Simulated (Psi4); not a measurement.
**A workflow on SiF2 (SMILES F[Si]F)**

Aim: a geometry optimisation (PBE0/6-31G**), then vibrational wavenumbers, then a single-point energy (FNO-CCSD(T)/cc-pVTZ), then the vertical excitations (TDA-PBE0/6-31G**) of SiF2. 

The results are computed with Psi4 1.11.

**What is known from experiment.**

The species is the free difluorosilylene molecule, with a singlet ground state, X ¹A₁. All values are taken from reference works.

Geometry offers the most direct comparison. Microwave spectroscopy gives an equilibrium Si–F distance of 1.590 Å and an equilibrium F–Si–F angle of 100.8° [5], which correspond to the minimum of a calculated potential surface. The effective r₀ angle is 101.0° [4]. The rotational constants A₀ = 1.021, B₀ = 0.294 and C₀ = 0.228 cm⁻¹ [4] belong to the ground vibrational level, so constants computed from a static geometry differ from them by vibrational averaging.

For the gas, the symmetric stretch is given as 853 cm⁻¹ and the bend as 344 cm⁻¹ [3]. A second compilation puts the bend at 345 cm⁻¹, listed with matrix data but possibly from gas-phase work, and the symmetric and antisymmetric stretches of the matrix-isolated molecule at 851.5 and 864.6 cm⁻¹ [2]. These are observed fundamentals. Harmonic frequencies should lie above them, by roughly 10 cm⁻¹ for the stretches and less for the bend. The matrix values also contain a shift due to the host, which a calculation on the free molecule leaves out.

The electric dipole moment of the singlet is 1.23 ± 0.02 D [1].

Two excited states have r₀ structures from electronic spectroscopy. The triplet ³B₁ has a bond length of 1.586 Å and an angle of 113.1°, and the singlet ¹B₁ has 1.601 Å and 115.9° [3]. The origin T₀₀ of the triplet lies 26319.478 cm⁻¹ above the ground state [3]. It connects the lowest vibrational levels of the two states, so its counterpart is the adiabatic energy difference corrected for the change in zero-point energy, not the vertical excitation energy. The singlet A ¹B₁ is excited from the ground state at 225 nm in laser-induced fluorescence on fluorine-containing plasmas [6]. That wavelength marks a vibronic transition and is likewise no measure of the vertical energy.

The enthalpy of formation is much less settled. The values for the gas are −638 ± 6 kJ/mol at 298 K [9], −619 ± 17 kJ/mol from tensimetric work [7], −587.85 kJ/mol [8] and −582 kJ/mol from transpiration measurements [7]. The first two agree within their uncertainties. The last two are older values and carry less weight. With 56 kJ/mol between the extremes, the set can expose a gross error in a computed enthalpy but cannot rank good methods.

The first ionisation energy of 11.29 ± 0.1 eV, from retarding-potential-difference electron impact [10], is an old threshold. Later values are lower, near 10.8 eV, and it is a poor target for calculation.

Sources

[1] a printed reference work, on gas-phase electric dipole moments of inorganic molecules
[2] a printed reference work, on vibrational frequencies of triatomic metal halides
[3] a printed reference work, on spectroscopy of triatomic heavy carbene analogs
[4] a printed reference work, on rotational constants and geometry of small molecules
[5] a printed reference work, on gas-phase molecular structures of inorganic molecules
[6] a printed reference work, on laser-induced fluorescence detection of plasma species
[7] a printed reference work, on structures and heats of formation of silylenes
[8] a printed reference work, on thermochemical and exergy tables of inorganic chemicals
[9] a printed reference work, on enthalpies of formation of free radicals
[10] a printed reference work, on ionization and appearance potentials of silicon compounds

The runs below aren't set against these values.

## Step 1: The system as given

SiF2: 3 atoms, total charge 0, spin state singlet. As SMILES, `F[Si]F`. The coordinates come from a GFN2-xTB relaxation. The run starts from this shape.

Bond lengths: Si1–F2 1.617 Å, Si1–F3 1.616 Å. Angles: F2–Si1–F3 92.6°.

## Step 2: A structure relaxation at PBE0/6-31G(d,p) (density fitting, Cartesian functions) (run 1)

The input, f2si.in:

```
memory 1600 MB

molecule mol {
  0 1
  Si     0.004220    -0.007680    -0.744810
  F      1.165930    -0.017340     0.380560
  F     -1.170150     0.025020     0.364240
}

set {
  basis        6-31G**
  geom_maxiter 60
}

e_tot, wfn = opt('pbe0', return_wfn=True)
```

The run is started by

```sh
psi4 -i f2si.in -o f2si.out -n 1
```

f2si.out:

```text
Psi4 1.11 release

gradient() will perform analytic gradient computation.

   => Loading Basis Set <=

    Name: 6-31G**
    Role: ORBITAL
    Keyword: BASIS

         ---------------------------------------------------------
                                   SCF
                              RKS Reference
                        1 Threads,   1525 MiB Core
         ---------------------------------------------------------

  ==> Geometry <==

    Molecular point group: cs
    Full point group: Cs

    Geometry (in Angstrom), charge = 0, multiplicity = 1:

       Center              X                  Y                   Z               Mass
    ------------   -----------------  -----------------  -----------------  -----------------
         SI          -0.003765847938    -0.643477657112     0.000000000000    27.976926534650
         F           -1.165459227342     0.481950958505     0.000000000000    18.998403162730
         F            1.171004790839     0.465630108467     0.000000000000    18.998403162730

  Running in cs symmetry.

  Rotational constants: A =      0.83809  B =      0.32506  C =      0.23422 [cm^-1]
  Rotational constants: A =  25125.36196  B =   9745.19104  C =   7021.72553 [MHz]
  Nuclear repulsion =  100.838229127014060

  Charge       = 0
  Multiplicity = 1
  Electrons    = 32
  Nalpha       = 16
  Nbeta        = 16

  ==> Algorithm <==

  SCF Algorithm Type is DF.
  DIIS enabled.
  MOM disabled.
  Fractional occupation disabled.
  Guess Type is SAD.
  Energy threshold   = 1.00e-08
  Density threshold  = 1.00e-08
  Integral threshold = 1.00e-12

  ==> Primary Basis <==

  Basis Set: 6-31G**
    Blend: 6-31G**
    Number of shells: 20
    Number of basis functions: 49
    Number of Cartesian functions: 49
    Spherical Harmonics?: false
    Max angular momentum: 2

  ==> DFT Potential <==

   => LibXC <=

    Version 7.1.2

   => Composite Functional: PBE0 <=

    PBE0 Hyb-GGA Exchange-Correlation Functional

    Deriv               =              1
    GGA                 =           TRUE
    Meta                =          FALSE

    Exchange Hybrid     =           TRUE
    MP2 Hybrid          =          FALSE

   => Exchange Functionals <=

    0.7500   Perdew, Burke & Ernzerhof

   => Exact (HF) Exchange <=

    0.2500               HF

   => Correlation Functionals <=

    1.0000   Perdew, Burke & Ernzerhof

   => LibXC Density Thresholds  <==

    XC_HYB_GGA_XC_PBEH:  1.00E-15

   => Molecular Quadrature <=

    Radial Scheme          =       TREUTLER
    Pruning Scheme         =           NONE
    Nuclear Scheme         =       TREUTLER

    Blocking Scheme        =         OCTREE
    BS radius alpha        =              1
    Pruning alpha          =              1
    Radial Points          =             75
    Spherical Points       =            302
    Total Points           =          65447
    Total Blocks           =            554
    Max Points             =            256
    Max Functions          =             48
    Weights Tolerance      =       1.00E-15

   => Loading Basis Set <=

    Name: (6-31G** AUX)
    Role: JKFIT
    Keyword: DF_BASIS_SCF

  ==> Integral Setup <==

  DFHelper Memory: AOs need 0.006 GiB; user supplied 1.035 GiB.
  SCF_SUBTYPE=INCORE selected. In-core MEM_DF algorithm will be used.
  Using in-core AOs.

  ==> MemDFJK: Density-Fitted J/K Matrices <==

    J tasked:                   Yes
    K tasked:                   Yes
    wK tasked:                   No
    Memory [MiB]:              1059
    Algorithm:                 Core
    Schwarz Cutoff:           1E-12
    Mask sparsity (%):       0.2499
    Fitting Condition:        1E-10

   => Auxiliary Basis Set <=

  Basis Set: (6-31G** AUX)
    Blend: CC-PVDZ-JKFIT
    Number of shells: 84
    Number of basis functions: 292
    Number of Cartesian functions: 292
    Spherical Harmonics?: false
    Max angular momentum: 3

  Cached 100.0% of DFT collocation blocks in 0.083 [GiB].

  Minimum eigenvalue in the overlap matrix is 7.2521767689E-03.
  Reciprocal condition number of the overlap matrix is 1.4523724912E-03.
    Using symmetric orthogonalization.

  ==> Pre-Iterations <==

  SCF Guess: Superposition of Atomic Densities via on-the-fly atomic UHF (no occupation information).

   -------------------------
    Irrep   Nso     Nmo
   -------------------------
     A'        36      36
     A"        13      13
   -------------------------
    Total      49      49
   -------------------------

  ==> Iterations <==

                           Total Energy        Delta E     RMS |[F,P]|

   @DF-RKS iter SAD:  -488.33888261896618   -4.88339e+02   0.00000e+00
   @DF-RKS iter   1:  -488.84962715528320   -5.10745e-01   1.26361e-02 ADIIS/DIIS
   @DF-RKS iter   2:  -488.73826966996313    1.11357e-01   1.98510e-02 ADIIS/DIIS
   @DF-RKS iter   3:  -488.92464528859375   -1.86376e-01   6.74622e-04 ADIIS/DIIS
   @DF-RKS iter   4:  -488.92491447815632   -2.69190e-04   1.26093e-04 ADIIS/DIIS
   @DF-RKS iter   5:  -488.92492354743717   -9.06928e-06   2.61770e-05 DIIS
   @DF-RKS iter   6:  -488.92492375949087   -2.12054e-07   1.77892e-05 DIIS
   @DF-RKS iter   7:  -488.92492391016611   -1.50675e-07   1.23937e-06 DIIS
   @DF-RKS iter   8:  -488.92492391118719   -1.02108e-09   2.02426e-07 DIIS
   @DF-RKS iter   9:  -488.92492391121095   -2.37605e-11   2.40819e-08 DIIS
   @DF-RKS iter  10:  -488.92492391121118   -2.27374e-13   1.81682e-09 DIIS
  Energy and wave function converged.

  ==> Post-Iterations <==

   Electrons on quadrature grid:
      Ntotal   =   31.9998974973 ; deviation = -1.025e-04

    Orbital Energies [Eh]
    ---------------------

    Doubly Occupied:

[... 15 lines left out ...]
    Final Occupation by Irrep:
[... 9 lines left out ...]
    Nuclear Repulsion Energy =            100.8382291270140598
[... 1 line left out ...]
    Two-Electron Energy =                 322.7184817482881840
[... 1 line left out ...]
    Empirical Dispersion Energy =           0.0000000000000000
[... 1 line left out ...]
    Total Energy =                       -488.9249239112111809
[... 15 lines left out ...]
 Dipole Y            :          0.3663611           -0.9079333           -0.5415722
[... 72 lines left out ...]
    Weights Tolerance      =       1.00E-15
[... 41 lines left out ...]
	Measures of convergence in internal coordinates in au.
[... 6 lines left out ...]
	  Convergence Criteria     1.00e-06 *    3.00e-04 *             o    1.20e-03 *             o~
[... 132 lines left out ...]
                           Total Energy        Delta E     RMS |[F,P]|
[... 2 lines left out ...]
   @DF-RKS iter   1:  -488.92744661332119   -4.31402e-03   3.28647e-04 ADIIS/DIIS
[... 1 line left out ...]
   @DF-RKS iter   3:  -488.92755409074113   -7.69557e-05   6.17902e-05 DIIS
[... 1 line left out ...]
   @DF-RKS iter   5:  -488.92755591163353   -4.56916e-08   2.68988e-06 DIIS
[... 1 line left out ...]
   @DF-RKS iter   7:  -488.92755591531431   -1.26875e-09   6.68773e-08 DIIS
[... 1 line left out ...]
  Energy and wave function converged.
[... 12 lines left out ...]
  @DF-RKS Final Energy:  -488.92755591531665
[... 4 lines left out ...]
    One-Electron Energy =                -878.3452193603635578
[... 1 line left out ...]
    DFT Exchange-Correlation Energy =     -31.4475351073538647
[... 1 line left out ...]
    VV10 Nonlocal Energy =                  0.0000000000000000
[... 15 lines left out ...]
 Dipole X            :          0.0038897           -0.0053428           -0.0014531
[... 1 line left out ...]
 Dipole Z            :          0.0000000            0.0000000            0.0000000
[... 80 lines left out ...]
	                                 ==> Convergence Check <==
[... 6 lines left out ...]
	   Step    Total Energy     Delta E     Max Force     RMS Force      Max Disp      RMS Disp
[... 65 lines left out ...]
    Weights Tolerance      =       1.00E-15
[... 27 lines left out ...]
   @DF-RKS iter   0:  -488.93106038496006   -4.88931e+02   5.17038e-04
[... 1 line left out ...]
   @DF-RKS iter   2:  -488.92762736788296   -1.24262e-06   2.19541e-05 DIIS
[... 1 line left out ...]
   @DF-RKS iter   4:  -488.92762762855506   -3.52344e-08   2.26394e-06 DIIS
[... 1 line left out ...]
   @DF-RKS iter   6:  -488.92762763115172   -8.60609e-11   1.69537e-07 DIIS
[... 1 line left out ...]
  Energy and wave function converged.
[... 12 lines left out ...]
  @DF-RKS Final Energy:  -488.92762763116599
[... 4 lines left out ...]
    One-Electron Energy =                -879.0393036026825939
[... 1 line left out ...]
    DFT Exchange-Correlation Energy =     -31.4501768278205915
[... 1 line left out ...]
    VV10 Nonlocal Energy =                  0.0000000000000000
[... 15 lines left out ...]
 Dipole X            :          0.0033802           -0.0055524           -0.0021722
[... 1 line left out ...]
 Dipole Z            :          0.0000000            0.0000000            0.0000000
[... 80 lines left out ...]
	                                 ==> Convergence Check <==
[... 6 lines left out ...]
	   Step    Total Energy     Delta E     Max Force     RMS Force      Max Disp      RMS Disp
[... 65 lines left out ...]
    Weights Tolerance      =       1.00E-15
[... 21 lines left out ...]
   @DF-RKS iter   0:  -488.92891905878395   -4.88929e+02   1.70725e-04
[... 1 line left out ...]
   @DF-RKS iter   2:  -488.92763297285694   -9.55696e-08   1.37825e-05 DIIS
[... 1 line left out ...]
   @DF-RKS iter   4:  -488.92763306619008   -1.11889e-08   5.14316e-07 DIIS
[... 1 line left out ...]
   @DF-RKS iter   6:  -488.92763306632833   -2.25100e-11   3.43247e-08 DIIS
[... 1 line left out ...]
  Energy and wave function converged.
[... 1 line left out ...]
  ==> Post-Iterations <==

   Electrons on quadrature grid:
      Ntotal   =   31.9999983264 ; deviation = -1.674e-06

    Orbital Energies [Eh]
    ---------------------

    Doubly Occupied:

       1Ap   -66.341044     2Ap   -24.786844     3Ap   -24.786840
       4Ap    -5.404503     1App   -3.740393     5Ap    -3.738167
       6Ap    -3.734394     7Ap    -1.230634     8Ap    -1.209469
       9Ap    -0.573559    10Ap    -0.503907    11Ap    -0.472559
       2App   -0.471012     3App   -0.439649    12Ap    -0.424896
      13Ap    -0.298548

    Virtual:

       4App   -0.070190    14Ap     0.027100    15Ap     0.064867
      16Ap     0.202239     5App    0.242415    17Ap     0.324558
      18Ap     0.330448     6App    0.588915     7App    0.591182
[... 7 lines of this table left out ...]
      34Ap     2.933608    35Ap     3.926332    36Ap     4.083271

    Final Occupation by Irrep:
             Ap   App
    DOCC [    13,    3 ]
    NA   [    13,    3 ]
    NB   [    13,    3 ]

  @DF-RKS Final Energy:  -488.92763306632895

   => Energetics <=

    Nuclear Repulsion Energy =            100.0290273136487684
    One-Electron Energy =                -879.2640045614987230
    Two-Electron Energy =                 321.7584555895577410
    DFT Exchange-Correlation Energy =     -31.4511114080367058
    Empirical Dispersion Energy =           0.0000000000000000
    VV10 Nonlocal Energy =                  0.0000000000000000
    Total Energy =                       -488.9276330663289514

Computation Completed

Properties will be evaluated at   0.000000,   0.000000,   0.000000 [a0]

Properties computed using the SCF density matrix

 Multipole Moments:

 ------------------------------------------------------------------------------------
     Multipole            Electronic (a.u.)      Nuclear  (a.u.)        Total (a.u.)
 ------------------------------------------------------------------------------------

 L = 1.  Multiply by 2.5417464519 to convert [e a0] to [Debye]
 Dipole X            :          0.0031616           -0.0056366           -0.0024750
 Dipole Y            :          0.4654456           -0.8347084           -0.3692628
 Dipole Z            :          0.0000000            0.0000000            0.0000000
 Magnitude           :                                                    0.3692711

 ------------------------------------------------------------------------------------

	total time  =          1 seconds =       0.02 minutes

         ------------------------------------------------------------
                                   SCF GRAD
         ------------------------------------------------------------

  ==> Geometry <==

    Molecular point group: cs
    Full point group: Cs

    Geometry (in Angstrom), charge = 0, multiplicity = 1:

       Center              X                  Y                   Z               Mass
    ------------   -----------------  -----------------  -----------------  -----------------
         SI          -0.003994793100    -0.591581154710     0.000000000000    27.976926534650
         F           -1.238387435790     0.443971819449     0.000000000000    18.998403162730
         F            1.244270142465     0.427186791242     0.000000000000    18.998403162730

  Nuclear repulsion =  100.029027313648768

   => Molecular Quadrature <=

    Radial Scheme          =       TREUTLER
    Pruning Scheme         =           NONE
    Nuclear Scheme         =       TREUTLER

    Blocking Scheme        =         OCTREE
    BS radius alpha        =              1
    Pruning alpha          =              1
    Radial Points          =             75
    Spherical Points       =            302
    Total Points           =          65397
    Total Blocks           =            566
    Max Points             =            255
    Max Functions          =             48
    Weights Tolerance      =       1.00E-15

  -Total Gradient:
     Atom            X                  Y                   Z
    ------   -----------------  -----------------  -----------------
       1        0.000006515185     0.000044825794     0.000000000000
       2       -0.000110484757     0.000112871802     0.000000000000
       3        0.000105708618     0.000106168449     0.000000000000

	total time  =          0 seconds =       0.00 minutes

    			-----------------------------------------

    			 OPTKING 3.0: for geometry optimizations

    			        with contributions from

    			-----------------------------------------

	                            ===> Fragment 1 <==

	 Z (Atomic Numbers)          Masses                          Geom
	      14.000000            27.976927         -0.00754906 -1.11792636  0.00000000
	       9.000000            18.998403         -2.34021309  0.83898515  0.00000000
	       9.000000            18.998403          2.35132980  0.80726604  0.00000000

	 - Coordinate -           - BOHR/RAD -       - ANG/DEG -
	 R(1,2)           =         3.044803           1.611240
	 R(1,3)           =         3.044778           1.611227
	 B(2,1,3)         =         1.759059         100.786633

	        --- Internal Coordinate Step in ANG or DEG, aJ/ANG or AJ/DEG ---
	-------------------------------------------------------------------------------
	           Coordinate      Previous         Force          Change          New
	           ----------      --------        ------          ------        ------
	               R(1,2)       1.61124       -0.00083       -0.00012       1.61112
	               R(1,3)       1.61123       -0.00077       -0.00011       1.61111
	             B(2,1,3)     100.78663       -0.00001       -0.02920     100.75743
	-------------------------------------------------------------------------------

	                                 ==> Convergence Check <==

	Measures of convergence in internal coordinates in au.

	Criteria marked as inactive (o), active & met (*), and active & unmet ( ).

	----------------------------------------------------------------------------------------------
	   Step    Total Energy     Delta E     Max Force     RMS Force      Max Disp      RMS Disp
	----------------------------------------------------------------------------------------------
	  Convergence Criteria     1.00e-06 *    3.00e-04 *             o    1.20e-03 *             o
	----------------------------------------------------------------------------------------------
	     4    -488.92763307   -5.44e-06      1.59e-04 *    1.21e-04 o    5.10e-04 *    3.47e-04 o  ~
	----------------------------------------------------------------------------------------------

Next Geometry in Ang
	Fragment 1 (Ang)

	   Si  -0.0040001994  -0.5917414873   0.0000000000
	    F  -1.2380315126   0.4440478088   0.0000000000
	    F   1.2439196256   0.4272711345   0.0000000000

    Final optimized geometry and variables:
    Molecular point group: cs
    Full point group: Cs

    Geometry (in Angstrom), charge = 0, multiplicity = 1:

    SI          -0.003994793100    -0.591581154710     0.000000000000
    F           -1.238387435790     0.443971819449     0.000000000000
    F            1.244270142465     0.427186791242     0.000000000000

    Psi4 run time: 0:00:06.93

[set-up sections that repeat, and orbital energies of the middle runs, are left out above]
```

On the terminal:

```text
Optimizer: Optimization complete!
```

It took 8.1 s on 1 thread of Intel Xeon Platinum 8375C at 2.90GHz (Ice Lake), shared host; peak memory 0.32 GiB.

Steps, from the record of the run:

| step | energy from the first frame kept (eV) | largest force (eV/Å) |
| --- | --- | --- |
| 0 | 0.0000 | 0.9499 |
| 1 | -0.0716 | 0.2411 |
| 2 | -0.0736 | 0.0700 |
| 3 | -0.0737 | 0.0081 |

After the run. Bond lengths: Si1–F2 1.611 Å, Si1–F3 1.611 Å. Angles: F2–Si1–F3 100.8°.

(Part 1 of 2 ends here.)
